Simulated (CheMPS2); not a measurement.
**CH6Si (methylsilane) at DMRG/STO-3G**

Aim: the vertical ionisation energy of CH6Si (methylsilane) at DMRG/STO-3G, from 2 runs. 

Program for the calculation: CheMPS2 1.8.12.

3 further runs of the same task are left out: 2 that didn't finish, 1 set aside as unsound or not needed. Runs told in other sessions of the task aren't counted.

**What is known from experiment.**

Methylsilane is a symmetric rotor whose threefold axis runs along the C–Si bond. A compilation of rotational spectroscopy gives the rotational constant B, perpendicular to that axis, as 10968.96 MHz [5]. The compiled C–Si bond length is 1.867 Å [4], and the compiled electric dipole moment of the gas-phase molecule is 0.735 D [1].

The gas-phase heat of formation from the elements is listed as −8.0 kcal/mol, a compiled experimental value [3]. For breaking one Si–H bond to give CH₃SiH₂ and H, a reference work lists an enthalpy of 374.9 kJ/mol at 298 K [6]; this is an older value, and later work puts it higher. Zero-point energy, only partly offset by thermal terms, places this enthalpy roughly 20 kJ/mol below the static bond energy.

Fragmentation on ionization was studied in the gas phase by electron impact with the retarding potential difference method. The compiled appearance energies are 11.45 ± 0.05 eV for CH₄Si⁺, formed with loss of H₂, 11.80 ± 0.05 eV for CH₅Si⁺, formed with loss of H, and 14.05 ± 0.05 eV for CH₃Si⁺, formed with loss of H₂ and H [2]. Among these three channels, loss of H₂ thus opens first, 0.35 eV below loss of a hydrogen atom. These energies are onsets of ion formation, not adiabatic reaction energies.

Sources

[1] a printed reference work, on gas-phase electric dipole moments of small molecules
[2] a printed reference work, on ionization and appearance potentials of silicon compounds
[3] a printed reference work, on calculated and experimental heats of formation of molecules
[4] a printed reference work, on pi bonding and geometry of small molecules
[5] a printed reference work, on rotational energy levels of symmetric rotor molecules
[6] a printed reference work, on bond dissociation energies of polyatomic molecules

This is context; the session makes no direct comparison.

## (1) The molecule

The species is CH6Si (8 atoms), meant as a singlet with charge 0. As SMILES, `C[SiH3]`. The shape is that of a GFN2-xTB optimisation.

Bond lengths: C1–Si2 1.896 Å, C1–H3 1.086 Å, C1–H4 1.087 Å, C1–H5 1.087 Å, Si2–H6 1.465 Å, Si2–H7 1.465 Å, Si2–H8 1.465 Å. Some angles: C1–Si2–H6 109.6°, C1–Si2–H7 109.5°, C1–Si2–H8 109.5°, Si2–C1–H3 111.3°, Si2–C1–H4 111.3°, Si2–C1–H5 111.3°, H6–Si2–H7 109.4°, H6–Si2–H8 109.4°, H7–Si2–H8 109.4°, H3–C1–H4 107.6°.

## (2) A single-point energy at DMRG/STO-3G

Contents of integrals.py:

```python
from pyscf import ao2mo, cc, dft, gto, mcscf, mp, scf
from pyscf.tools import fcidump

geom = """
C
Si 1 1.895813
H 1 1.086375 2 111.29217
H 1 1.086641 3 107.57588 2 122.14903
H 1 1.08652 3 107.60535 4 115.6668
H 2 1.464741 1 109.56425 3 -59.93876
H 2 1.464712 6 109.4004 1 120.07385
H 2 1.46479 7 109.39073 6 -119.82279
"""
mol = gto.M(
    atom=geom,
    basis="sto-3g",
    verbose=3,
)
print("nao = %d" % (mol.nao))
mf = scf.RHF(mol)
mf.conv_tol = 1e-10
mf.max_cycle = 200
mf.kernel()
if not mf.converged:
    mf = mf.newton().run(mf.mo_coeff, mf.mo_occ)
print(f"E(HF) = {mf.e_tot:.10f}")
ref = mf
pt = mp.MP2(ref, frozen=6).run()
mycc = cc.CCSD(ref, frozen=6)
mycc.max_cycle = 150
mycc.kernel()
print(f"E(MP2) = {pt.e_tot:.10f}")
if mycc.converged:
    print("E(CCSD) = %.10f" % (mycc.e_tot))
    print("CCSD(T) total energy = %.10f" % (mycc.e_tot + mycc.ccsd_t()))
    print("T1 diagnostic = %.4f" % (mycc.get_t1_diagnostic()))
ks = dft.RKS(mol, xc="camb3lyp").set(conv_tol=1e-9, verbose=3).run()
if ks.converged:
    print(f"E(CAM-B3LYP) = {ks.e_tot:.8f}")
ks = dft.RKS(mol, xc="r2scan").set(conv_tol=1e-9, verbose=3).run()
if ks.converged:
    print("E(r2SCAN) = %.8f" % (ks.e_tot))
ks = dft.RKS(mol, xc="bhandhlyp").set(conv_tol=1e-9, verbose=3).run()
if ks.converged:
    print(f"E(BHLYP) = {ks.e_tot:.8f}")
cas = mcscf.CASCI(mf, 14, 14)
h1, ecore = cas.get_h1eff()
fcidump.from_integrals("FCIDUMP", h1, cas.get_h2eff(), 14, 14, nuc=ecore, ms=0)
```

Contents of dmrg.input:

```
FCIDUMP = FCIDUMP
GROUP = 0
MULTIPLICITY = 1
NELECTRONS = 14
IRREP = 0
EXCITATION = 0
SWEEP_STATES = 50, 100, 150, 200, 200
SWEEP_ENERGY_CONV = 1e-04, 1e-04, 1e-04, 1e-04, 1e-06
SWEEP_MAX_SWEEPS = 2, 4, 4, 2, 6
SWEEP_NOISE_PREFAC = 0.5, 0.05, 0.05, 0.005, 0.0
SWEEP_DVDSON_RTOL = 3e-05, 3e-05, 3e-05, 3e-05, 3e-06
NOCC = 0
NACT = 14
NVIR = 0
MOLCAS_FIEDLER = TRUE
PRINT_CORR = TRUE
TMP_FOLDER = .
```

On the command line:

```
$ python integrals.py && chemps2 --file=dmrg.input
```

What it wrote:

```text
$ python integrals.py
nao = 20
converged SCF energy = -326.50831407853
E(HF) = -326.5083140785
E(RMP2) = -326.603614073309  E_corr = -0.0952999947791603
E(SCS-RMP2) = -326.617358750929  E_corr = -0.109044672399312
E(CCSD) = -326.6411744865243  E_corr = -0.1328604079944466
E(MP2) = -326.6036140733
E(CCSD) = -326.6411744865
CCSD(T) correction = -0.000685901132108662
CCSD(T) total energy = -326.6418603877
T1 diagnostic = 0.0030
converged SCF energy = -327.331377894639
E(CAM-B3LYP) = -327.33137789
converged SCF energy = -327.332634320183
E(r2SCAN) = -327.33263432
converged SCF energy = -327.357666790542
E(BHLYP) = -327.35766679

$ chemps2 --file=dmrg.input

Running chemps2 version 1.8.12 () with the following options:

   FCIDUMP            = FCIDUMP
   GROUP              = c1
   MULTIPLICITY       = 1
   NELECTRONS         = 14
   IRREP              = A
   EXCITATION         = 0
   SWEEP_STATES       = [ 50 ; 100 ; 150 ; 200 ; 200 ]
   SWEEP_ENERGY_CONV  = [ 0.0001 ; 0.0001 ; 0.0001 ; 0.0001 ; 1e-06 ]
   SWEEP_MAX_SWEEPS   = [ 2 ; 4 ; 4 ; 2 ; 6 ]
   SWEEP_NOISE_PREFAC = [ 0.5 ; 0.05 ; 0.05 ; 0.005 ; 0 ]
   SWEEP_DVDSON_RTOL  = [ 3e-05 ; 3e-05 ; 3e-05 ; 3e-05 ; 3e-06 ]
   NOCC               = [ 0 ]
   NACT               = [ 14 ]
   NVIR               = [ 0 ]
   MOLCAS_2RDM        =
   MOLCAS_3RDM        =
   MOLCAS_F4RDM       =
   MOLCAS_FOCK        =
   MOLCAS_FIEDLER     = TRUE
   MOLCAS_MPS         = FALSE
   MOLCAS_STATE_AVG   = FALSE
   PRINT_CORR         = TRUE
   TMP_FOLDER         = .

CheMPS2::Hamiltonian : Reading FCIDUMP file FCIDUMP
CheMPS2::Hamiltonian : Finished reading FCIDUMP file FCIDUMP
   EdmistonRuedenberg::FiedlerGlobal : Cost function at start = 202.306458861379
   EdmistonRuedenberg::FiedlerGlobal : Cost function at end   = 114.412034452609
   EdmistonRuedenberg::FiedlerGlobal : Reordering = [ 8, 5, 4, 1, 9, 10, 7, 6, 0, 3, 2, 11, 12, 13 ].

[... 30 lines left out ...]
***     Maximum discarded weight = 0
[... 36 lines left out ...]
***     Minimum energy           = -326.639280955537
[... 7 lines left out ...]
***     Maximum discarded weight = 0.000131078345572719
[... 14 lines left out ...]
***     Maximum discarded weight = 7.7877523156392e-06
[... 13 lines left out ...]
***     Minimum energy           = -326.641325927452
[... 7 lines left out ...]
***     Maximum discarded weight = 2.46991005238855e-05
[... 14 lines left out ...]
***     Maximum discarded weight = 9.19157980006925e-06
[... 13 lines left out ...]
***     Minimum energy           = -326.641672402545
[... 7 lines left out ...]
***     Maximum discarded weight = 1.42188004564061e-05
[... 14 lines left out ...]
***     Maximum discarded weight = 4.79803539435899e-06
[... 13 lines left out ...]
***     Minimum energy           = -326.641863999805
[... 7 lines left out ...]
***     Maximum discarded weight = 8.03915200817416e-06
[... 14 lines left out ...]
***     Maximum discarded weight = 8.18785654399898e-06
[... 13 lines left out ...]
***     Minimum energy           = -326.641873525583
[... 7 lines left out ...]
***     Maximum discarded weight = 8.58249313594399e-06
[... 13 lines left out ...]
***     Minimum energy           = -326.641876765073
[... 8 lines left out ...]
***     Maximum discarded weight = 8.69130478275946e-06
[... 14 lines left out ...]
***     Maximum discarded weight during the last sweep     = 8.68481146132003e-06
[... 69 lines left out ...]
   Columns 9 to 14

   -0.001287   -0.000764   -0.000766   -0.004636   -0.004636   -0.011509
   -0.008546   -0.005749   -0.005751   -0.001233   -0.001230   -0.002703
   -0.001195   -0.004956   -0.001578   -0.004369   -0.024267   -0.008383
[... 10 lines of this table left out ...]
    0.000228    0.000647    0.000650    0.004426    0.004446    0.028505

--------------------------------------------------------
Singlet diradical correlation function = < d_i,up d_j,down > + < d_i,down d_j,up > - < d_i,up > * < d_j,down > - < d_i,down > * < d_j,up >
Hamiltonian index order is used!

   Columns 1 to 8

   -0.000067    0.000668    0.003150    0.003151    0.000487    0.000486    0.002958    0.001647
    0.000668   -0.000079    0.000837    0.000839    0.003730    0.003730    0.002291    0.003365
    0.003150    0.000837   -0.000086    0.003053    0.000696    0.002213    0.002373    0.000859
[... 10 lines of this table left out ...]
    0.003841    0.000745    0.002005    0.002001    0.000327    0.000328    0.001205    0.001021

   Columns 9 to 14

    0.000550    0.000266    0.000266    0.001285    0.001286    0.003841
    0.001766    0.001780    0.001781    0.000385    0.000385    0.000745
    0.000376    0.001189    0.000482    0.001273    0.005858    0.002005
[... 10 lines of this table left out ...]
    0.000197    0.000621    0.000624    0.004276    0.004296   -0.000068

--------------------------------------------------------
Two-orbital mutual information = 0.5 * ( s1(i) + s1(j) - s2(i,j) ) * ( 1 - delta(i,j) )
Hamiltonian index order is used!

   Columns 1 to 8

    0           0.000983    0.006752    0.007139    0.000496    0.000474    0.006402    0.005869
    0.000983    0           0.000998    0.001048    0.009418    0.008531    0.004708    0.010698
    0.006752    0.000998    0           0.005987    0.000717    0.003744    0.003925    0.002514
[... 10 lines of this table left out ...]
    0.017471    0.001902    0.010844    0.010785    0.000504    0.000506    0.006058    0.001303

   Columns 9 to 14

    0.000745    0.000330    0.000332    0.006029    0.006032    0.017471
    0.009815    0.007246    0.007245    0.000761    0.000759    0.001902
    0.000592    0.003879    0.000790    0.004371    0.040041    0.010844
[... 10 lines of this table left out ...]
    0.000125    0.000658    0.000659    0.010632    0.010049    0

--------------------------------------------------------
```

Wall time 83 s (1 thread of AMD EPYC 9B14 (Zen 4), shared host); peak memory 0.2 GiB.

## (3) The doublet cation: the energy at DMRG/STO-3G

Contents of prepare.py:

```python
from pyscf import ao2mo, cc, dft, gto, mcscf, mp, scf
from pyscf.tools import fcidump

geom = """
C     -0.180870     0.239010    -0.936940
Si     0.167460    -0.221430     0.868820
H     -1.232590     0.115770    -1.179650
H      0.388860    -0.385080    -1.620100
H      0.083930     1.273290    -1.138610
H     -0.619350     0.639390     1.755040
H      1.592670    -0.040160     1.153950
H     -0.200110    -1.620790     1.097500
"""
mol = gto.M(
    atom=geom,
    basis="sto-3g",
    charge=1,
    spin=1,
    verbose=3,
)
print("nao: %d" % (mol.nao))
mf = scf.ROHF(mol)
mf.conv_tol = 1e-10
mf.max_cycle = 200
mf.kernel()
if not mf.converged:
    mf = mf.newton().run(mf.mo_coeff, mf.mo_occ)
print(f"SCF energy: {mf.e_tot:.10f}")
# single-reference ladder for comparison
ref = scf.UHF(mol).run(mf.make_rdm1(), conv_tol=1e-10)
pt = mp.MP2(ref, frozen=6).run()
mycc = cc.CCSD(ref, frozen=6)
mycc.max_cycle = 150
mycc.kernel()
print(f"MP2 total energy: {pt.e_tot:.10f}")
if mycc.converged:
    print(f"E(CCSD): {mycc.e_tot:.10f}")
    print("CCSD(T) total energy: %.10f" % (mycc.e_tot + mycc.ccsd_t()))
# a few density functionals on the same geometry and basis
ks = dft.UKS(mol, xc="camb3lyp").set(conv_tol=1e-9, verbose=3).run(mf.make_rdm1())
if ks.converged:
    print("E(CAM-B3LYP): %.8f" % (ks.e_tot))
ks = dft.UKS(mol, xc="r2scan").set(conv_tol=1e-9, verbose=3).run(mf.make_rdm1())
if ks.converged:
    print(f"E(r2SCAN): {ks.e_tot:.8f}")
ks = dft.UKS(mol, xc="bhandhlyp").set(conv_tol=1e-9, verbose=3).run(mf.make_rdm1())
if ks.converged:
    print("E(BHLYP): %.8f" % (ks.e_tot))
# natural orbitals of MP2 give a compact matrix product state
occ_no, mo = mcscf.addons.make_natural_orbitals(mp.MP2(mf.to_uhf(), frozen=6).run())
mf.mo_coeff = mo
# FCIDUMP for the DMRG program
cas = mcscf.CASCI(mf, 14, 13)
h1, ecore = cas.get_h1eff()
fcidump.from_integrals("FCIDUMP", h1, cas.get_h2eff(), 14, 13, nuc=ecore, ms=1)
```

Contents of chemps2.input:

```
FCIDUMP = FCIDUMP
GROUP = 0
MULTIPLICITY = 2
NELECTRONS = 13
IRREP = 0
EXCITATION = 0
SWEEP_STATES = 75, 100, 100
SWEEP_ENERGY_CONV = 1e-04, 1e-04, 1e-06
SWEEP_MAX_SWEEPS = 3, 3, 6
SWEEP_NOISE_PREFAC = 0.05, 0.005, 0.0
SWEEP_DVDSON_RTOL = 1e-04, 1e-04, 1e-05
NOCC = 0
NACT = 14
NVIR = 0
MOLCAS_FIEDLER = TRUE
PRINT_CORR = TRUE
TMP_FOLDER = .
```

On the command line:

```
$ python prepare.py && chemps2 --file=chemps2.input
```

What it wrote:

```text
$ python prepare.py
nao: 20
converged SCF energy = -326.158362554011
SCF energy: -326.1583625540
converged SCF energy = -326.159855462254  <S^2> = 0.75528866  2S+1 = 2.0052817
E(UMP2) = -326.246822038233  E_corr = -0.0869665759789921
E(SCS-UMP2) = -326.259289147908  E_corr = -0.0994336856544747
E(UCCSD) = -326.2849956979425  E_corr = -0.125140235688711
MP2 total energy: -326.2468220382
E(CCSD): -326.2849956979
UCCSD(T) correction = -0.000972800636890961
CCSD(T) total energy: -326.2859684986
converged SCF energy = -326.947239521725  <S^2> = 0.7522756  2S+1 = 2.0022743
E(CAM-B3LYP): -326.94723952
converged SCF energy = -326.952850461865  <S^2> = 0.75218748  2S+1 = 2.0021863
E(r2SCAN): -326.95285046
converged SCF energy = -326.976103903982  <S^2> = 0.75291499  2S+1 = 2.0029129
E(BHLYP): -326.97610390
E(UMP2) = -326.245319359148  E_corr = -0.0869568051372051
E(SCS-UMP2) = -326.257772553221  E_corr = -0.0994099992101391

$ chemps2 --file=chemps2.input

Running chemps2 version 1.8.12 () with the following options:

   FCIDUMP            = FCIDUMP
   GROUP              = c1
   MULTIPLICITY       = 2
   NELECTRONS         = 13
   IRREP              = A
   EXCITATION         = 0
   SWEEP_STATES       = [ 75 ; 100 ; 100 ]
   SWEEP_ENERGY_CONV  = [ 0.0001 ; 0.0001 ; 1e-06 ]
   SWEEP_MAX_SWEEPS   = [ 3 ; 3 ; 6 ]
   SWEEP_NOISE_PREFAC = [ 0.05 ; 0.005 ; 0 ]
   SWEEP_DVDSON_RTOL  = [ 0.0001 ; 0.0001 ; 1e-05 ]
   NOCC               = [ 0 ]
   NACT               = [ 14 ]
   NVIR               = [ 0 ]
   MOLCAS_2RDM        =
   MOLCAS_3RDM        =
   MOLCAS_F4RDM       =
   MOLCAS_FOCK        =
   MOLCAS_FIEDLER     = TRUE
   MOLCAS_MPS         = FALSE
   MOLCAS_STATE_AVG   = FALSE
   PRINT_CORR         = TRUE
   TMP_FOLDER         = .

[... 65 lines left out ...]
***     Minimum energy           = -326.250520911107
[... 8 lines left out ...]
***     Maximum discarded weight = 0.000180129817728594
[... 13 lines left out ...]
***     Minimum energy           = -326.252195133813
[... 7 lines left out ...]
***     Maximum discarded weight = 0.000200152379826786
[... 14 lines left out ...]
***     Maximum discarded weight = 8.42839060792579e-05
[... 13 lines left out ...]
***     Minimum energy           = -326.273492755231
[... 7 lines left out ...]
***     Maximum discarded weight = 2.97638133452776e-05
[... 13 lines left out ...]
***     Minimum energy           = -326.285543087816
[... 14 lines left out ...]
***     Minimum energy           = -326.285552572838
[... 7 lines left out ...]
***     Maximum discarded weight = 5.85905004172007e-05
[... 13 lines left out ...]
***     Minimum energy           = -326.28557368
[... 8 lines left out ...]
***     Maximum discarded weight = 5.84539597824195e-05
[... 14 lines left out ...]
***     Maximum discarded weight during the last sweep     = 5.80980238861385e-05
[... 69 lines left out ...]
   Columns 9 to 14

   -0.003940   -0.003967   -0.002643   -0.002642   -0.007948   -0.003165
   -0.003301   -0.003321   -0.004724   -0.004694   -0.006033   -0.005964
   -0.004113   -0.022125   -0.002692   -0.006180   -0.007333   -0.001332
[... 10 lines of this table left out ...]
    0.000744    0.000749    0.000731    0.000729    0.001265    0.012003

--------------------------------------------------------
Singlet diradical correlation function = < d_i,up d_j,down > + < d_i,down d_j,up > - < d_i,up > * < d_j,down > - < d_i,down > * < d_j,up >
Hamiltonian index order is used!

   Columns 1 to 8

   -0.000123    0.002392    0.002854    0.002841    0.001656    0.001649   -0.002466    0.002283
    0.002392   -0.000203    0.001703    0.001706    0.003835    0.003847   -0.001872    0.004753
    0.002854    0.001703   -0.000096    0.003044    0.001842    0.001856   -0.001386    0.000623
[... 10 lines of this table left out ...]
    0.000743    0.001647    0.000406    0.000408    0.000297    0.000297   -0.001687    0.000820

   Columns 9 to 14

    0.001265    0.001266    0.000883    0.000883    0.003434    0.000743
    0.001189    0.001194    0.001557    0.001546    0.002349    0.001647
    0.001208    0.005496    0.000842    0.001871    0.001687    0.000406
[... 10 lines of this table left out ...]
    0.000651    0.000654    0.000575    0.000575    0.001122   -0.000037

--------------------------------------------------------
Two-orbital mutual information = 0.5 * ( s1(i) + s1(j) - s2(i,j) ) * ( 1 - delta(i,j) )
Hamiltonian index order is used!

   Columns 1 to 8

    0           0.004141    0.005209    0.005319    0.002185    0.002296    0.008589    0.005111
    0.004141    0           0.002251    0.002342    0.006623    0.007037    0.012308    0.013313
    0.005209    0.002251    0           0.005818    0.003204    0.003256    0.002965    0.001331
[... 10 lines of this table left out ...]
    0.003866    0.008168    0.001124    0.001124    0.000607    0.000608    0.009545    0.001653

   Columns 9 to 14

    0.004187    0.004223    0.002278    0.002282    0.011035    0.003866
    0.002744    0.002769    0.004682    0.004644    0.006449    0.008168
    0.003640    0.033644    0.001677    0.005609    0.008717    0.001124
[... 10 lines of this table left out ...]
    0.000872    0.000846    0.000794    0.000798    0.001760    0

--------------------------------------------------------
```

Wall time 56 s (1 thread of AMD EPYC 9B14 (Zen 4), shared host); peak memory 0.21 GiB.

## (4) Results

Level: DMRG/STO-3G, 6 core orbitals frozen.

```
                                          quantity          value
                  run 1, DMRG/STO-3G: total energy  -326.64188 Eh
run 1, DMRG/STO-3G: T1 diagnostic of the CCSD step          0.003
                      doublet cation: total energy  -326.28557 Eh
vertical ionisation energy (to the doublet cation)       9.696 eV
```

What this shows: The vertical ionisation energy comes to 9.70 eV (935 kJ/mol). In a minimal basis such a difference can be off by several eV, whatever the method.
